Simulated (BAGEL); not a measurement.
# C4H6 (1,3-butadiene) at 3 levels

We compute a comparison of 3 runs (HF/3-21G, PBE0/pcseg-1, PBE0/pcseg-2) of C4H6 (1,3-butadiene). 

The calculation is run with BAGEL 1.2.2.

1 further run of the same task is left out (it didn't finish).

**What is known from experiment.**

Free 1,3-butadiene, $\mathrm{C_4H_6}$: reference values for the gas

Q: How long is the central C–C bond?
A: A compiled value for the s-trans conformer is $1.467$ Å [4]. Another compilation gives $1.47$ Å for this $sp^2$–$sp^2$ single bond [3], the same within rounding.

Q: What is the enthalpy of formation?
A: For the ideal gas at $298$ K, one reference work gives $108.8$ kJ/mol [1]. Another gives $112$ kJ/mol for the gas [2], an older figure that lies slightly above newer compilations. A calculation that goes through atomisation must first lower the static atomisation energy by the molecule's zero-point energy, roughly $2.3$ eV.

Q: How much heat does combustion release?
A: The compiled reaction enthalpy is $-2541.5$ kJ/mol for the gas burning to carbon dioxide and liquid water [7]. If the water is instead computed as vapour, the result is less negative by roughly $44$ kJ per mole of water, with three moles formed.

Q: What energy removes the first electron?
A: Compiled adiabatic ionisation energies from photoelectron spectroscopy are $9.06$, $9.07$ and $9.08$ eV, the first of them assigned to the $1b_g$ $\pi$ orbital [5]. They correspond to a cation relaxed to its own geometry, not to a vertical transition.

Q: Does the molecule bind an extra electron?
A: No. The compiled electron affinity is $-0.65$ eV, and the anion is unbound [6]. A bound-state calculation with very diffuse functions may therefore drift towards the neutral molecule plus a free electron.

Sources

[1] a printed reference work, on hydrocarbon photochemistry in outer planet atmospheres
[2] a printed reference work, on standard thermodynamic data of inorganic and organic substances
[3] a printed reference work, on stability and bond lengths of conjugated dienes
[4] a printed reference work, on semiempirical molecular orbital calculations of molecular geometries
[5] a printed reference work, on photoelectron ionization energies of small organic molecules
[6] a printed reference work, on ionization energies and electron affinities of organic molecules
[7] a printed reference work, on combustion and vaporisation enthalpies of simple compounds

The runs below aren't set against these values.

### Step 1. The system as given

C4H6: 10 atoms, total charge 0, spin state singlet. As SMILES, `C=CC=C`. The coordinates come from a PBE0-D4/def2-TZVP relaxation. This is one conformer, not always the lowest.

Bond lengths: C1–C2 1.332 Å, C2–C3 1.449 Å, C3–C4 1.332 Å, C1–H5 1.085 Å, C1–H6 1.083 Å, C2–H7 1.088 Å, C3–H8 1.088 Å, C4–H9 1.085 Å, C4–H10 1.083 Å. Some angles: C1–C2–C3 124.1°, C2–C3–C4 124.1°, C1–C2–H7 119.5°, C3–C2–H7 116.4°, C2–C1–H5 121.2°, C2–C1–H6 121.7°, C2–C3–H8 116.4°, C4–C3–H8 119.5°, C3–C4–H9 121.2°, C3–C4–H10 121.7°.

### Step 2. A single-point energy at HF/3-21G (run 1)

File input.json:

```json
{ "bagel" : [

{
  "title" : "molecule",
  "basis" : "3-21g",
  "df_basis" : "qzvpp-jkfit",
  "angstrom" : true,
  "geometry" : [
    { "atom" : "C", "xyz" : [   -1.238700,    0.817200,   -1.071400 ] },
    { "atom" : "C", "xyz" : [   -0.552400,    0.453400,    0.010700 ] },
    { "atom" : "C", "xyz" : [    0.569100,   -0.463500,   -0.010200 ] },
    { "atom" : "C", "xyz" : [    1.255300,   -0.827500,    1.072000 ] },
    { "atom" : "H", "xyz" : [   -0.984700,    0.433100,   -2.054200 ] },
    { "atom" : "H", "xyz" : [   -2.072000,    1.506400,   -1.011400 ] },
    { "atom" : "H", "xyz" : [   -0.830800,    0.855200,    0.982800 ] },
    { "atom" : "H", "xyz" : [    0.847600,   -0.865200,   -0.982300 ] },
    { "atom" : "H", "xyz" : [    1.001000,   -0.443600,    2.054900 ] },
    { "atom" : "H", "xyz" : [    2.088600,   -1.516600,    1.012000 ] }
  ]
},
{ "title" : "hf", "df" : false },
{ "title" : "print", "file" : "orbitals.molden", "orbitals" : true }

]}
```

Launch:

```console
$ BAGEL_NUM_THREADS=1 BAGEL input.json > input.out
```

Output:

```text
* using 1 threads per process

  ===============================================================
  ===============================================================

  *** Geometry ***

  { "atom" : "C", "xyz" : [     -2.340804,      1.544284,     -2.024653 ] },
  { "atom" : "C", "xyz" : [     -1.043885,      0.856802,      0.020220 ] },
  { "atom" : "C", "xyz" : [      1.075443,     -0.875888,     -0.019275 ] },
[... 6 lines of this table left out ...]
  { "atom" : "H", "xyz" : [      3.946882,     -2.865959,      1.912403 ] },

  Number of auxiliary basis functions:      408

  Since a DF basis is specified, we compute 2- and 3-index integrals:
    o Being stored without compression. Storage requirement is 0.008 GB

  Number of basis functions:       48
  Number of electrons      :       30

    * METHOD: MOLECULE                             0.16

  *** RHF ***

  === Nuclear Repulsion ===
   104.1410050286

      * DIIS with orbital gradients will be used.

  === RHF iteration (3-21g) ===
      0       -142.86382153          0.05446255           0.07
      1       -153.01462609          0.06688929           0.07
      2       -153.88037479          0.02635815           0.06
[... 12 lines of this table left out ...]
     15       -154.05839144          0.00000001           0.05
    * SCF iteration converged.

    * Permanent dipole moment:
           (    0.000027,     0.000037,     0.000024) a.u.

    * METHOD: HF                                   1.04

    * METHOD: PRINT                                0.00

  ===============================================================
```

Run time: 1.6 s. Hardware: 1 thread of Intel Xeon Platinum 8375C at 2.90GHz (Ice Lake), shared host; peak memory 0.26 GiB.

### Step 3. Energy and forces at PBE0/pcseg-1 (density fitting with qzvpp-jkfit) (run 2)

File job.json:

```json
{ "bagel": [

{
  "title": "molecule",
  "basis": "pcseg-1.json",
  "df_basis": "qzvpp-jkfit",
  "angstrom": "true",
  "geometry": [
    { "atom": "C", "xyz": [      -1.238700,       0.817200,      -1.071400 ] },
    { "atom": "C", "xyz": [      -0.552400,       0.453400,       0.010700 ] },
    { "atom": "C", "xyz": [       0.569100,      -0.463500,      -0.010200 ] },
    { "atom": "C", "xyz": [       1.255300,      -0.827500,       1.072000 ] },
    { "atom": "H", "xyz": [      -0.984700,       0.433100,      -2.054200 ] },
    { "atom": "H", "xyz": [      -2.072000,       1.506400,      -1.011400 ] },
    { "atom": "H", "xyz": [      -0.830800,       0.855200,       0.982800 ] },
    { "atom": "H", "xyz": [       0.847600,      -0.865200,      -0.982300 ] },
    { "atom": "H", "xyz": [       1.001000,      -0.443600,       2.054900 ] },
    { "atom": "H", "xyz": [       2.088600,      -1.516600,       1.012000 ] }
  ]
},

{
  "title": "force",
  "method": [
    {
      "title": "ks",
      "xc_func": "pbe0"
    }
  ]
}

]}
```

The basis set pcseg-1 is read from a file made from the Basis Set Exchange's data (not shown).

Launch:

```console
$ BAGEL_NUM_THREADS=1 BAGEL job.json > job.out
```

Output:

```text
* using 1 threads per process

  ===============================================================
  ===============================================================

  *** Geometry ***

  { "atom" : "C", "xyz" : [     -2.340804,      1.544284,     -2.024653 ] },
  { "atom" : "C", "xyz" : [     -1.043885,      0.856802,      0.020220 ] },
  { "atom" : "C", "xyz" : [      1.075443,     -0.875888,     -0.019275 ] },
[... 6 lines of this table left out ...]
  { "atom" : "H", "xyz" : [      3.946882,     -2.865959,      1.912403 ] },

[... 14 lines left out ...]
    * Removing 17959 points whose weight is below 1.00e-10
[... 13 lines left out ...]
    * SCF iteration converged.
[... 1 line left out ...]
    * Permanent dipole moment:
[... 46 lines left out ...]
    * METHOD: FORCE                               20.37

  ===============================================================
```

Wall time 21 s (1 thread of Intel Xeon Platinum 8375C at 2.90GHz (Ice Lake), shared host); peak memory 1.2 GiB.

### Step 4. A single-point energy at PBE0/pcseg-2 (density fitting with qzvpp-jkfit) (run 3)

File input.json:

```json
{ "bagel" : [

{
  "title" : "molecule",
  "basis" : "pcseg-2.json",
  "df_basis" : "qzvpp-jkfit",
  "angstrom" : "false",
  "geometry" : [
    { "atom" : "C", "xyz" : [    -2.34080375,     1.54428419,    -2.02465257 ] },
    { "atom" : "C", "xyz" : [    -1.04388471,     0.85680182,     0.02022007 ] },
    { "atom" : "C", "xyz" : [     1.07544314,    -0.87588806,    -0.01927521 ] },
    { "atom" : "C", "xyz" : [     2.37217320,    -1.56374837,     2.02578641 ] },
    { "atom" : "H", "xyz" : [    -1.86081331,     0.81844038,    -3.88187541 ] },
    { "atom" : "H", "xyz" : [    -3.91551253,     2.84668343,    -1.91126900 ] },
    { "atom" : "H", "xyz" : [    -1.56998446,     1.61609378,     1.85722284 ] },
    { "atom" : "H", "xyz" : [     1.60173186,    -1.63499104,    -1.85627797 ] },
    { "atom" : "H", "xyz" : [     1.89161585,    -0.83828251,     3.88319821 ] },
    { "atom" : "H", "xyz" : [     3.94688198,    -2.86595864,     1.91240284 ] }
  ]
},

{
  "title" : "ks",
  "xc_func" : "pbe0"
},

{
  "title" : "print",
  "file" : "orbitals.molden",
  "orbitals" : "true"
}

]}
```

The basis set pcseg-2 is read from a file made from the Basis Set Exchange's data (not shown).

Launch:

```console
$ BAGEL_NUM_THREADS=1 BAGEL input.json > input.out
```

Output:

```text
* using 1 threads per process

  ===============================================================
  ===============================================================

  *** Geometry ***

  { "atom" : "C", "xyz" : [     -2.340804,      1.544284,     -2.024653 ] },
  { "atom" : "C", "xyz" : [     -1.043885,      0.856802,      0.020220 ] },
  { "atom" : "C", "xyz" : [      1.075443,     -0.875888,     -0.019275 ] },
[... 6 lines of this table left out ...]
  { "atom" : "H", "xyz" : [      3.946882,     -2.865959,      1.912403 ] },

  Number of auxiliary basis functions:      408

  Since a DF basis is specified, we compute 2- and 3-index integrals:
    o Being stored without compression. Storage requirement is 0.136 GB

  Number of basis functions:      204
  Number of electrons      :       30

    * METHOD: MOLECULE                             0.50

  *** Kohn-Sham DFT ***

    * Removing 17959 points whose weight is below 1.00e-10
    * Grid points: 131101

  === Nuclear Repulsion ===
   104.1410050716

       - DIIS with orbital gradients will be used.

  === KS iteration (pbe0 / pcseg-2.json) ===
      0       -116.90553944          0.09884947           1.19
      1       -126.87406605          0.07933180           1.24
      2       -119.84794278          0.12943487           1.33
[... 17 lines of this table left out ...]
     20       -155.84884425          0.00000000           1.47
    * SCF iteration converged.

    * Permanent dipole moment:
           (    0.000038,     0.000027,     0.000027) a.u.

    * METHOD: KS                                  26.50

    * METHOD: PRINT                                0.07

  ===============================================================
```

It took 28 s on 1 thread of Intel Xeon Platinum 8375C at 2.90GHz (Ice Lake), shared host; peak memory 1.2 GiB.

### Step 5. Overview of the runs

| run | level | integral approximation | task | energy (Eh) | dipole moment (D) | HOMO energy (eV) | LUMO energy (eV) | wall time |
| --- | --- | --- | --- | --- | --- | --- | --- | --- |
| 1 | HF/3-21G | none | energy | -154.058391 | 0.00 | -8.74 | 3.46 | 1.6 s |
| 2 | PBE0/pcseg-1 (density fitting with qzvpp-jkfit) | qzvpp-jkfit | gradient | -155.761540 | 0.00 | – | – | 21 s |
| 3 | PBE0/pcseg-2 (density fitting with qzvpp-jkfit) | qzvpp-jkfit | energy | -155.848844 | 0.00 | -6.84 | -0.90 | 28 s |

### Step 6. What came out

| quantity | value |
| --- | --- |
| run 3: total energy | -155.84884 Eh |
| run 3: dipole moment | 0.00 D |
| run 3: HOMO energy | -6.84 eV |
| run 3: LUMO energy | -0.90 eV |
| run 3: HOMO–LUMO gap | 5.94 eV |

All runs together took 50 s, the longest 28 s.
